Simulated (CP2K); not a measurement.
**F2 (fluorine) at r2SCAN/TZV2P-MOLOPT-SCAN-GTH (core potential)**

Aim: the vertical ionisation energy of F2 (fluorine) at r2SCAN/TZV2P-MOLOPT-SCAN-GTH (core potential), from 2 runs. 

Program for the calculation: CP2K 2026.2.

2 further runs of the same task are left out: 2 that didn't finish.

**What is known from experiment.**

The values below, for gaseous F₂ in its electronic ground state, are compiled in reference works and serve as a guide rather than as fine tests. The bond dissociation energy is given as 37.8 kcal/mol at 298 K [1], 156 kJ/mol [3] and 1.66 eV [2]. The last exceeds the usual zero-kelvin value of 1.60 eV by about the zero-point energy. A static calculation without spin–orbit coupling gives a well deeper than the zero-kelvin dissociation energy by about 0.09 eV: some 0.06 eV is zero-point energy, and 0.03 eV comes from the spin–orbit lowering of the two separated atoms. The dissociation enthalpy at 298 K lies about 0.04 eV above the zero-kelvin value.

The equilibrium bond length is 1.4119 Å from Raman spectroscopy [4], also listed as 1.41 Å [2]. An old value of 1.435 Å [5] is too long. The rotational constant, 0.89 cm⁻¹ [9], agrees with the shorter distance; the longer one would give about 0.86 cm⁻¹.

For the stretching vibration, the harmonic constant is 916.6 cm⁻¹ [2], and this is the number to set beside a harmonic calculation. An older value of 892 cm⁻¹ [8] lies near the observed fundamental, which anharmonicity places some 20 cm⁻¹ below the harmonic constant.

The first ionisation energy is 15.686 eV [2] or, rounded, 15.7 eV [6]; an old value of 15.83 eV [7] is high against the usual 15.7 eV. The electron affinity is 2.96 eV [10], an older value slightly below the usual 3.0–3.1 eV. It is to be compared with a calculation in which the anion is relaxed to its own, much longer bond length. The polarizability volume is 1.3 Å³ [11], a rounded older value.

Sources

[1] a printed reference work, on bond dissociation energies of gaseous molecules
[2] a printed reference work, on atomic polarizabilities and spectroscopic constants of diatomic molecules
[3] a printed reference work, on preparation and properties of halogen fluorides
[4] a printed reference work, on bond lengths and angles of gas-phase inorganic molecules
[5] a printed reference work, on semiempirical orbital calculations compared with observed diatomic molecules
[6] a printed reference work, on Hartree-Fock wave functions of diatomic molecules
[7] a printed reference work, on ionisation energies of atoms and small molecules
[8] a printed reference work, on real-space finite-difference calculations of diatomic molecules
[9] a printed reference work, on rotational energy levels and spectroscopy of linear molecules
[10] a printed reference work, on molecular dipole moments, polarizabilities and electron affinities
[11] a printed reference work, on intermolecular forces, dipole moments and molecular polarizabilities

This is context; the session makes no direct comparison.

## (1) The structure to begin with

F2: 2 atoms, total charge 0, spin state singlet. SMILES: `FF`. The shape is that of a PBE0-D4/def2-TZVP optimisation.

Bond lengths: F1–F2 1.376 Å.

## (2) A single-point energy at r2SCAN/TZV2P-MOLOPT-SCAN-GTH (core potential)

molecule.inp

```
&GLOBAL
 PROJECT molecule
 RUN_TYPE ENERGY
 PRINT_LEVEL MEDIUM
&END GLOBAL
&FORCE_EVAL
 METHOD QUICKSTEP
 &DFT
  BASIS_SET_FILE_NAME BASIS_MOLOPT_UZH
  POTENTIAL_FILE_NAME POTENTIAL_UZH
  &QS
   METHOD GPW
   EPS_DEFAULT 1.0E-10
  &END QS
  &MGRID
   CUTOFF 550
   REL_CUTOFF 50
   NGRIDS 4
  &END MGRID
  &POISSON
   PERIODIC NONE
   POISSON_SOLVER MULTIPOLE
  &END POISSON
  &SCF
   SCF_GUESS ATOMIC
   EPS_SCF 1.0E-06
   MAX_SCF 100
   ADDED_MOS 5
   &DIAGONALIZATION
    ALGORITHM STANDARD
   &END DIAGONALIZATION
   &MIXING
    METHOD PULAY_MIXING
    ALPHA 0.3
    NBUFFER 4
   &END MIXING
  &END SCF
  &XC
   &XC_FUNCTIONAL
    &MGGA_X_R2SCAN
    &END MGGA_X_R2SCAN
    &MGGA_C_R2SCAN
    &END MGGA_C_R2SCAN
   &END XC_FUNCTIONAL
  &END XC
  &PRINT
   &MOMENTS
    PERIODIC F
    REFERENCE COM
    MAX_MOMENT 1
   &END MOMENTS
   &MO ON
    ENERGIES T
    OCCUPATION_NUMBERS T
    NDIGITS 6
    &EACH
     QS_SCF 0
    &END EACH
    ADD_LAST NUMERIC
   &END MO
   &HIRSHFELD OFF
   &END HIRSHFELD
  &END PRINT
 &END DFT
 &SUBSYS
  &CELL
   ABC 8.2 7.4 7.6
   PERIODIC NONE
  &END CELL
  &COORD
   SCALED T
   F    0.42879268   0.52870270   0.46118421
   F    0.57120732   0.47129730   0.53881579
  &END COORD
  &KIND F
   BASIS_SET TZV2P-MOLOPT-SCAN-GTH-q7
   POTENTIAL GTH-SCAN-q7
  &END KIND
 &END SUBSYS
&END FORCE_EVAL
```

On the command line:

```bash
$ OMP_NUM_THREADS=1 cp2k.psmp -i molecule.inp -o molecule.out
```

The log of the run:

```text
CP2K| version string:                                       CP2K version 2026.2
[...]
 GLOBAL| Method name                                                        CP2K
[...]
 GLOBAL| Run type                                                         ENERGY
[...]
 DFT| Spin restricted Kohn-Sham (RKS) calculation                            RKS
 DFT| Multiplicity                                                             1
[...]
 DFT| Charge                                                                   0
[...]
 FUNCTIONAL| MGGA_X_R2SCAN:
[...]
 FUNCTIONAL| MGGA_C_R2SCAN:
[...]
 QS| Method:                                                                 GPW
[...]
 QS| Density cutoff [a.u.]:                                                275.0
[...]
 QS| Relative density cutoff [a.u.]:                                        25.0
[...]
                             - Atoms:                                          2
[...]
                             - Spherical basis functions:                     58
[...]
 Number of electrons:                                                         14
[...]
     1 NoMix/Diag. 0.30E+00    0.8     0.67001688       -48.3248357598 -4.83E+01
[...]
    11 Pulay/Diag. 0.30E+00    1.0     0.00000039       -48.2462157307 -3.62E-06
  *** SCF run converged in    11 steps ***
[...]
  Overlap energy of the core charge distribution:               0.00000000000000
  Self energy of the core charge distribution:               -129.50334915598043
  Core Hamiltonian energy:                                     35.84066544871961
  Hartree energy:                                              54.57827262959280
  Exchange-correlation energy:                                 -9.16180465305016
  Total energy:                                               -48.24621573071818
[...]
                     Mulliken Population Analysis
 #  Atom  Element  Kind  Atomic population                           Net charge
       1     F        1          7.000000                             -0.000000
       2     F        1          7.000000                              0.000000
 # Total charge                             14.000000                  0.000000
[...]
  Dipole moment [Debye]
    X=  0.4187324E-08 Y= -0.1524835E-08 Z=  0.2115937E-08  Total=      0.0000000
 ENERGY| Total FORCE_EVAL ( QS ) energy [hartree]            -48.246215730718177
[...]
```

Run time: 11 s. Hardware: 1 thread of Arm Neoverse V2, shared host; peak memory 0.88 GiB.

## (3) The doublet cation, same level

run.inp

```
&GLOBAL
 PROJECT_NAME run
 RUN_TYPE ENERGY
 PRINT_LEVEL MEDIUM
&END GLOBAL

&FORCE_EVAL
 METHOD Quickstep
 &DFT
  BASIS_SET_FILE_NAME BASIS_MOLOPT_UZH
  POTENTIAL_FILE_NAME POTENTIAL_UZH
  CHARGE 1
  MULTIPLICITY 2
  UNRESTRICTED_KOHN_SHAM T
  &QS
   METHOD GPW
   EPS_DEFAULT 1.0E-10
  &END QS
  &MGRID
   CUTOFF 550
   REL_CUTOFF 50
   NGRIDS 4
  &END MGRID
  &POISSON
   PERIODIC NONE
   POISSON_SOLVER MULTIPOLE
  &END POISSON
  ! SCF settings
  &SCF
   SCF_GUESS ATOMIC
   EPS_SCF 1.0E-06
   MAX_SCF 50
   &OT
    MINIMIZER DIIS
    PRECONDITIONER FULL_ALL
   &END OT
   &OUTER_SCF
    EPS_SCF 1.0E-06
    MAX_SCF 8
   &END OUTER_SCF
  &END SCF
  ! functional
  &XC
   &XC_FUNCTIONAL
    &MGGA_X_R2SCAN
    &END MGGA_X_R2SCAN
    &MGGA_C_R2SCAN
    &END MGGA_C_R2SCAN
   &END XC_FUNCTIONAL
  &END XC
  ! extra output
  &PRINT
   &MOMENTS
    PERIODIC F
    REFERENCE COM
    MAX_MOMENT 1
   &END MOMENTS
   &MO_CUBES
    NLUMO 3
    NHOMO -1
    WRITE_CUBE F
   &END MO_CUBES
   &HIRSHFELD OFF
   &END HIRSHFELD
  &END PRINT
 &END DFT
 &SUBSYS
  ! box in angstrom
  &CELL
   ABC 8.2 7.4 7.6
   PERIODIC NONE
  &END CELL
  &COORD
   UNIT bohr
   F     -1.1034111     0.4013778    -0.5574692
   F      1.1034111    -0.4013778     0.5574692
  &END COORD
  &TOPOLOGY
   &CENTER_COORDINATES
   &END CENTER_COORDINATES
  &END TOPOLOGY
  &KIND F
   BASIS_SET TZV2P-MOLOPT-SCAN-GTH-q7
   POTENTIAL GTH-SCAN-q7
  &END KIND
 &END SUBSYS
&END FORCE_EVAL
```

On the command line:

```bash
$ OMP_NUM_THREADS=1 cp2k.psmp run.inp > run.out
```

The log of the run, cut to the lines that bear on the results:

```text
CP2K| version string:                                       CP2K version 2026.2
[...]
 GLOBAL| Method name                                                        CP2K
[...]
 GLOBAL| Run type                                                         ENERGY
[...]
 DFT| Spin unrestricted (spin-polarized) Kohn-Sham calculation               UKS
 DFT| Multiplicity                                                             2
[...]
 DFT| Charge                                                                   1
[...]
 FUNCTIONAL| MGGA_X_R2SCAN:
[...]
 FUNCTIONAL| MGGA_C_R2SCAN:
[...]
 QS| Method:                                                                 GPW
[...]
 QS| Density cutoff [a.u.]:                                                275.0
[...]
 QS| Relative density cutoff [a.u.]:                                        25.0
[...]
                             - Atoms:                                          2
[...]
                             - Spherical basis functions:                     58
[...]
 Number of electrons:                                                          7
[...]
     1 OT DIIS     0.15E+00    1.6     0.11974801       -46.6144234880 -4.66E+01
[...]
    46 OT DIIS     0.15E+00    1.8     0.00000083       -47.6805925505  1.78E-09
  *** SCF run converged in    46 steps ***
[...]
  Overlap energy of the core charge distribution:               0.00000000000000
  Self energy of the core charge distribution:               -129.50334915598043
  Core Hamiltonian energy:                                     34.81683924555655
  Hartree energy:                                              55.65245575087540
  Exchange-correlation energy:                                 -8.64653839099143
  Total energy:                                               -47.68059255053991
[...]
                     Mulliken Population Analysis
 #  Atom  Element  Kind  Atomic population (alpha,beta) Net charge  Spin moment
       1     F        1         3.500005     2.999995     0.500001     0.500010
       2     F        1         3.499995     3.000005     0.499999     0.499990
 # Total charge and spin        7.000000     6.000000     1.000000     1.000000
[...]
  Dipole moment [Debye]
    X= -0.4081515E-05 Y=  0.1493922E-05 Z= -0.2125872E-05  Total=      0.0000048
[...]
 HOMO - LUMO gap [eV] :    1.409918
 ENERGY| Total FORCE_EVAL ( QS ) energy [hartree]            -47.680592550539913
[...]
```

Wall time 2.9 min (1 thread of Arm Neoverse V2, shared host); peak memory 0.86 GiB.

## (4) Summary of results

Level: r2SCAN/TZV2P-MOLOPT-SCAN-GTH (core potential).

```
                                          quantity         value
                          singlet F2: total energy  -48.24622 Eh
                         singlet F2: dipole moment        0.00 D
                           singlet F2: HOMO energy      -9.80 eV
                           singlet F2: LUMO energy      -4.66 eV
                         singlet F2: HOMO–LUMO gap       5.14 eV
                      doublet cation: total energy  -47.68059 Eh
doublet cation: HOMO energy (highest over α and β)     -22.34 eV
 doublet cation: LUMO energy (lowest over α and β)     -20.93 eV
                              doublet cation: ⟨S²⟩         0.754
vertical ionisation energy (to the doublet cation)     15.391 eV
```

In words: The vertical ionisation energy comes to 15.39 eV (1485 kJ/mol). The negative HOMO energy of the first species, 9.80 eV, lies 5.60 eV below that difference.
